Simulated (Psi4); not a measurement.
# SiH2 (SMILES [SiH2]): levels of theory compared

Wanted: a comparison of 3 runs (M06-2X/aug-cc-pVDZ, OLCCD/cc-pCVDZ) of SiH2. 

The calculation is run with Psi4 1.11.

2 further runs of the same task are left out: 2 set aside as unsound or not needed.

**What is known from experiment.**

Silylene is a bent molecule with a singlet ground state, in which silicon keeps a lone pair of largely s character and binds the two hydrogens mainly through its p orbitals, so that the H–Si–H angle lies close to a right angle. Reference works give this angle as 92.5° [1] and, for the effective r₀ structure, 92.1° [4]; the Si–H bond length is given as 0.1516 nm [1].

The compiled rotational constants of the ground vibrational level are A₀ = 8.096 cm⁻¹, B₀ = 7.021 cm⁻¹ and C₀ = 3.700 cm⁻¹ [4]. Zero-point motion lowers them slightly, by roughly 2% or less, from the constants of the static equilibrium geometry.

The lone pair also governs the lowest singlet excitation, Ã ¹B₁ ← X̃¹A₁, which promotes one of its electrons into the empty out-of-plane p orbital. Laser-induced fluorescence in silane or disilane plasmas uses excitation at 580 nm [5]. This wavelength pumps a single vibronic band, and is neither an absorption maximum nor a vertical excitation energy.

For the energy of forming the molecule from the elements, a reference work gives an enthalpy of 273 ± 2 kJ/mol for the singlet at 298 K [3]. Older compiled values are lower: kinetic work is quoted at 243, 248, 254 ± 5 and 256 ± 5 kJ/mol [1], and another compilation gives 245.2 ± 15 kJ/mol at 298 K [2]. Later work supports a value near 273 kJ/mol, which is therefore the one to set beside a calculation. The comparison requires the singlet state, since the triplet lies well above it. As compiled figures, these values suit a general check of structure and energetics better than a fine test of method.

Sources

[1] a printed reference work, on structures and heats of formation of silylenes
[2] a printed reference work, on heats of formation of free radicals
[3] a printed reference work, on enthalpies of formation of free radicals
[4] a printed reference work, on rotational constants and geometry of small molecules
[5] a printed reference work, on laser-induced fluorescence detection of plasma species

The runs below aren't set against these values.

## Step 1: The molecule

SiH2: 3 atoms, total charge 0, spin state singlet. As SMILES, `[SiH2]`. The shape is that of a PBE0-D4/def2-TZVP optimisation.

Bond lengths: Si1–H2 1.525 Å, Si1–H3 1.525 Å. Angles: H2–Si1–H3 91.2°.

## Step 2: Energy and gradient at M06-2X/aug-cc-pVDZ (run 1)

job.py reads:

```python
import psi4

psi4.set_memory('1600 MB')
psi4.set_num_threads(1)
psi4.set_output_file('h2si.out', False)

m = psi4.geometry("""
0 1
Si    -0.491200     0.468600    -0.213600
H      0.840300     0.578600     0.522500
H     -0.349100    -1.047200    -0.308900
symmetry c1
""")

psi4.set_options({
    'basis': 'aug-cc-pVDZ',
    'puream': True,
    'e_convergence': 1e-09,
    'd_convergence': 1e-08,
    'scf_type': 'pk',
    'dft_radial_points': 99,
    'dft_spherical_points': 590,
})

e, wfn = psi4.gradient('M06-2X', return_wfn=True)
psi4.oeprop(wfn, 'MAYER_INDICES', 'MULLIKEN_CHARGES', 'WIBERG_LOWDIN_INDICES')
print('gradient / Eh bohr^-1')
print(e.np.round(6))
print(f'energy = {wfn.energy():.10f} Eh')
```

Command:

```
$ python job.py
```

h2si.out:

```text
[...]
  Running in c1 symmetry.
[...]
  Nuclear repulsion =    9.956246036569164
[...]
  Multiplicity = 1
[...]
  Nalpha       = 8
  Nbeta        = 8
[...]
    Number of basis functions: 45
[...]
   @RKS iter   1:  -290.56811173382948   -4.34756e-01   2.60054e-03 DIIS/ADIIS
[...]
   @RKS iter   8:  -290.57942876949835   -7.90124e-12   5.08085e-09 DIIS
[...]
    Orbital Energies [Eh]
    ---------------------
    Doubly Occupied:
       1A    -67.052033     2A     -5.578253     3A     -3.888072
       4A     -3.882060     5A     -3.880507     6A     -0.575797
       7A     -0.380070     8A     -0.287978
[...]
  @RKS Final Energy:  -290.57942876949835
   => Energetics <=
    Nuclear Repulsion Energy =              9.9562460365691638
    One-Electron Energy =                -421.7395774995776492
    Two-Electron Energy =                 131.4186832835703456
    DFT Exchange-Correlation Energy =     -10.2147805900602080
    Empirical Dispersion Energy =           0.0000000000000000
    VV10 Nonlocal Energy =                  0.0000000000000000
    Total Energy =                       -290.5794287694984064
[...]
 Multipole Moments:
 ------------------------------------------------------------------------------------
     Multipole            Electronic (a.u.)      Nuclear  (a.u.)        Total (a.u.)
 ------------------------------------------------------------------------------------
 L = 1.  Multiply by 2.5417464519 to convert [e a0] to [Debye]
 Dipole X            :         -1.3719971            1.3986185            0.0266213
 Dipole Y            :          1.2109539           -1.2344223           -0.0234684
 Dipole Z            :          0.0000000            0.0000000            0.0000000
 Magnitude           :                                                    0.0354889
[...]
  -Total Gradient:
     Atom            X                  Y                   Z
    ------   -----------------  -----------------  -----------------
       1        0.000782080525    -0.000681899989    -0.000000000000
       2       -0.001092626119    -0.000385727348    -0.000000000000
       3        0.000247409064     0.001123333418     0.000000000000
[...]
  Mulliken Charges: (a.u.)
   Center  Symbol    Alpha    Beta     Spin     Total
       1    SI     7.10212  7.10212  0.00000 -0.20423
       2     H     0.44894  0.44894  0.00000  0.10213
       3     H     0.44895  0.44895  0.00000  0.10210
   Total alpha =  8.00000, Total beta =  8.00000, Total charge = -0.00000
  Mayer Bond Indices:
[...]
```

On the terminal:

```text
gradient / Eh bohr^-1
[[ 0.000782 -0.000682 -0.      ]
 [-0.001093 -0.000386 -0.      ]
 [ 0.000247  0.001123  0.      ]]
energy = -290.5794287695 Eh
```

Wall time 6.9 s (1 thread of INTEL XEON PLATINUM 8581C at 2.10GHz (Emerald Rapids), shared host); peak memory 0.87 GiB.

## Step 3: The charge distribution at OLCCD/cc-pCVDZ (ZORA, density fitting, density fitting for correlation) (run 2)

calc.py reads:

```python
import psi4

psi4.set_memory('1600 MB')
psi4.set_num_threads(1)
psi4.core.set_output_file('h2si.out', False)

molecule = psi4.geometry("""
0 1
Si    -0.491200     0.468600    -0.213600
H      0.840300     0.578600     0.522500
H     -0.349100    -1.047200    -0.308900
units angstrom
""")

options = {'basis': 'cc-pCVDZ', 'scf_type': 'df', 'cc_type': 'df', 'relativistic': 'zora'}
psi4.set_options(options)

result, w = psi4.energy("olccd", molecule=molecule, return_wfn=True)
psi4.oeprop(w, "LOWDIN_CHARGES", "NO_OCCUPATIONS", "ESP_AT_NUCLEI", "QUADRUPOLE")
print('E =', round(result, 9))
```

Command:

```
$ python calc.py
```

h2si.out:

```text
[...]
  Running in cs symmetry.
[...]
  Nuclear repulsion =    9.956246036569164
[...]
  Multiplicity = 1
[...]
  Nalpha       = 8
  Nbeta        = 8
[...]
    Number of basis functions: 37
[...]
   @DF-RHF iter   1:  -290.92796168609175   -5.77706e-01   5.51451e-03 ADIIS/DIIS
[...]
   @DF-RHF iter   9:  -290.93602603626738   -7.38964e-13   4.46859e-09 DIIS
[...]
    Orbital Energies [Eh]
    ---------------------
    Doubly Occupied:
       1Ap   -69.135239     2Ap    -6.176219     1App   -4.250065
       3Ap    -4.248717     4Ap    -4.247963     5Ap    -0.674866
       6Ap    -0.452792     7Ap    -0.338457
[...]
  @DF-RHF Final Energy:  -290.93602603626738
   => Energetics <=
    Nuclear Repulsion Energy =              9.9562460365691638
    One-Electron Energy =                -422.7359067170360731
    Two-Electron Energy =                 121.8436346441995397
    Total Energy =                       -290.9360260362673785
[...]
	Warning: cc_lambda option is changed to TRUE
	For this residual convergence, default PCG convergence is:     1.00e-07
[...]
	DF-MP2 Total Energy (a.u.)         :  -291.22883746872560
[...]
 Multipole Moments:
 ------------------------------------------------------------------------------------
     Multipole            Electronic (a.u.)      Nuclear  (a.u.)        Total (a.u.)
 ------------------------------------------------------------------------------------
 L = 1.  Multiply by 2.5417464519 to convert [e a0] to [Debye]
 Dipole X            :         -1.3929408            1.3986185            0.0056776
 Dipole Y            :          1.2294375           -1.2344223           -0.0049848
 Dipole Z            :         -0.0000000            0.0000000           -0.0000000
 Magnitude           :                                                    0.0075554
 L = 2.  Multiply by 1.3450342976 to convert [e a0^2] to [Debye ang]
 Quadrupole XX       :        -20.6466203            7.8384855          -12.8081348
 Quadrupole XY       :          0.0177358            0.5657881            0.5835239
[...]
```

On the terminal:

```text
E = -291.264597757
```

Wall time 5.1 s (1 thread of INTEL XEON PLATINUM 8581C at 2.10GHz (Emerald Rapids), shared host); peak memory 0.32 GiB.

Atomic charges (e):

| atom | Löwdin |
| --- | --- |
| Si1 | +0.206 |
| H2 | -0.103 |
| H3 | -0.103 |

## Step 4: Energy and one-electron properties at OLCCD/cc-pCVDZ (density fitting, density fitting for correlation) (run 3)

input.in reads:

```
memory 1600 MB

molecule geom {
  0 1
  Si
  H 1 r2
  H 1 r3 2 a3

  r2 = 1.525397
  r3 = 1.525426
  a3 = 91.17418
  units angstrom
}

set {
  basis     cc-pCVDZ
  reference rhf
  scf_type  df
  cc_type   df
}

E, wfn = energy('olccd', return_wfn=True)
oeprop(wfn, 'LOWDIN_CHARGES', 'NO_OCCUPATIONS', 'ESP_AT_NUCLEI', 'QUADRUPOLE', title='OLCCD')
```

Command:

```
$ psi4 -i input.in -o input.out -n 1
```

input.out:

```text
[...]
  Running in cs symmetry.
[...]
  Nuclear repulsion =    9.956245088352896
[...]
  Multiplicity = 1
[...]
  Nalpha       = 8
  Nbeta        = 8
[...]
    Number of basis functions: 37
[...]
   @DF-RHF iter   1:  -290.01135578710586   -5.70605e-01   4.91612e-03 ADIIS/DIIS
[...]
   @DF-RHF iter   9:  -290.01892194198331   -7.38964e-13   4.41859e-09 DIIS
[...]
    Orbital Energies [Eh]
    ---------------------
    Doubly Occupied:
       1Ap   -68.805317     2Ap    -6.149643     1App   -4.252567
       3Ap    -4.251182     4Ap    -4.250416     5Ap    -0.673878
       6Ap    -0.453311     7Ap    -0.338286
[...]
  @DF-RHF Final Energy:  -290.01892194198331
   => Energetics <=
    Nuclear Repulsion Energy =              9.9562450883528957
    One-Electron Energy =                -421.6011363982515832
    Two-Electron Energy =                 121.6259693679154310
    Total Energy =                       -290.0189219419832511
[...]
	Warning: cc_lambda option is changed to TRUE
	For this residual convergence, default PCG convergence is:     1.00e-07
[...]
	DF-MP2 Total Energy (a.u.)         :  -290.31166304986863
[...]
 Multipole Moments:
 ------------------------------------------------------------------------------------
     Multipole            Electronic (a.u.)      Nuclear  (a.u.)        Total (a.u.)
 ------------------------------------------------------------------------------------
 L = 1.  Multiply by 2.5417464519 to convert [e a0] to [Debye]
 Dipole X            :          1.3225173           -1.3325372           -0.0100199
 Dipole Y            :          1.2956358           -1.3054798           -0.0098440
 Dipole Z            :         -0.0000000            0.0000000           -0.0000000
 Magnitude           :                                                    0.0140464
 L = 2.  Multiply by 1.3450342976 to convert [e a0^2] to [Debye ang]
 Quadrupole XX       :        -20.6589236            7.8979555          -12.7609682
 Quadrupole XY       :         -0.0191698           -0.5701092           -0.5892790
[...]
```

Wall time 3.6 s (1 thread of INTEL XEON PLATINUM 8581C at 2.10GHz (Emerald Rapids), shared host); peak memory 0.25 GiB.

Atomic charges (e):

| atom | Löwdin |
| --- | --- |
| Si1 | +0.207 |
| H2 | -0.103 |
| H3 | -0.103 |

## Step 5: All runs side by side

| run | level | task | integrals | energy (Eh) | dipole moment (D) | HOMO energy (eV) | LUMO energy (eV) | wall time |
| --- | --- | --- | --- | --- | --- | --- | --- | --- |
| 1 | M06-2X/aug-cc-pVDZ | gradient | pk | -290.579429 | 0.09 | -7.84 | -2.24 | 6.9 s |
| 2 | OLCCD/cc-pCVDZ (ZORA, density fitting, density fitting for correlation) | properties | df | -291.264598 | – | -9.21 | 0.29 | 5.1 s |
| 3 | OLCCD/cc-pCVDZ (density fitting, density fitting for correlation) | properties | df | -290.347457 | 0.04 | -9.21 | 0.28 | 3.6 s |

## Step 6: Results

```
                                    quantity          value
                         run 3: total energy  -290.34746 Eh
   run 3: dipole moment (correlated density)         0.04 D
  run 3: HOMO energy (Hartree–Fock orbitals)       -9.21 eV
  run 3: LUMO energy (Hartree–Fock orbitals)        0.28 eV
run 3: HOMO–LUMO gap (Hartree–Fock orbitals)        9.49 eV
                   run 3: correlation energy     -328.5 mEh
```

Some runs of one species differ in core potentials or relativity; totals across that change don't compare. All runs together took 16 s, the longest 6.9 s.
